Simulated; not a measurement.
# LaAg: the γ surface of a lattice plane

Program: an electronic-structure code. Level of theory: DFT PBEsol, scalar-relativistic, plane waves, PAW. These are calculated values, not measurements.

### 1 The starting structure

The structure is cubic, space group Pm-3m (No. 221). Conventional cell: a = 3.772 Å, b = 3.772 Å, c = 3.772 Å, α = 90.00°, β = 90.00°, γ = 90.00°. La (site symmetry m-3m) is surrounded by 8 Ag at 3.27 Å. Around Ag (site symmetry m-3m) lie 8 La at 3.27 Å.

As a file:

```
CELL_PARAMETERS angstrom
3.77249 0.00000 0.00000
0.00000 3.77249 0.00000
0.00000 0.00000 3.77249
ATOMIC_POSITIONS crystal
La 0.00000 0.00000 0.00000
Ag 0.50000 0.50000 0.50000
```

### 6 Setting up the map

Gamma surface: rigid slide across a plane, one fault a cell; the plane is (1 0 0) of the conventional cell, and the faces at the cut hold La and Ag.

First coordinate, slide along a1: 12 values from 0.000 to 0.917, periodic. Second coordinate, slide along a2: 12 values from 0.000 to 0.917, periodic.

Nothing else is relaxed (rigid halves, spacing across the cut fixed). Energies count from the perfect crystal.

The two vectors of the plane (Å): (0.000, -3.753, 0.000); (0.000, 0.000, -3.753).

(The set-up runs are not shown.)

### 7 The run at (4/12, 4/12) of the map's two axes

Contents of input.yaml:

```yaml
crystal:
  lattice:
    - [0.0, -3.7527040731, 0.0]
    - [0.0, 0.0, -3.7527040731]
    - [11.2581122194, -1.2509013577, -1.2509013577]
  atoms:
    - { symbol: La, position: [0.9166722222, 0.9166722222, 0.2499833333] }
    - { symbol: La, position: [0.8055611111, 0.8055611111, 0.5833166667] }
    - { symbol: La, position: [0.69445, 0.69445, 0.91665] }
    - { symbol: Ag, position: [0.4722277778, 0.4722277778, 0.0833166667] }
    - { symbol: Ag, position: [0.3611166667, 0.3611166667, 0.41665] }
    - { symbol: Ag, position: [0.2500055556, 0.2500055556, 0.7499833333] }
basis:
  ecutwfc: 420
kpoints:
  mp_grid: { grid: [12, 12, 4] }
hamiltonian:
  xc: pbesol
scf:
  occupations: { method: gaussian, width: 0.15 }
output:
  forces: true
  stress: true
  eigenvalues: true
```

On the command line:

```
dft run input.yaml --threads 4 --pin off --max-ram 10240MiB --backend cpu --events-out ev --progress --plain --runs-dir out
```

Q: Estimate wall time and peak memory on 4 threads of Intel Xeon, shared host.

About 44 s, with a peak of 1.2 GiB.
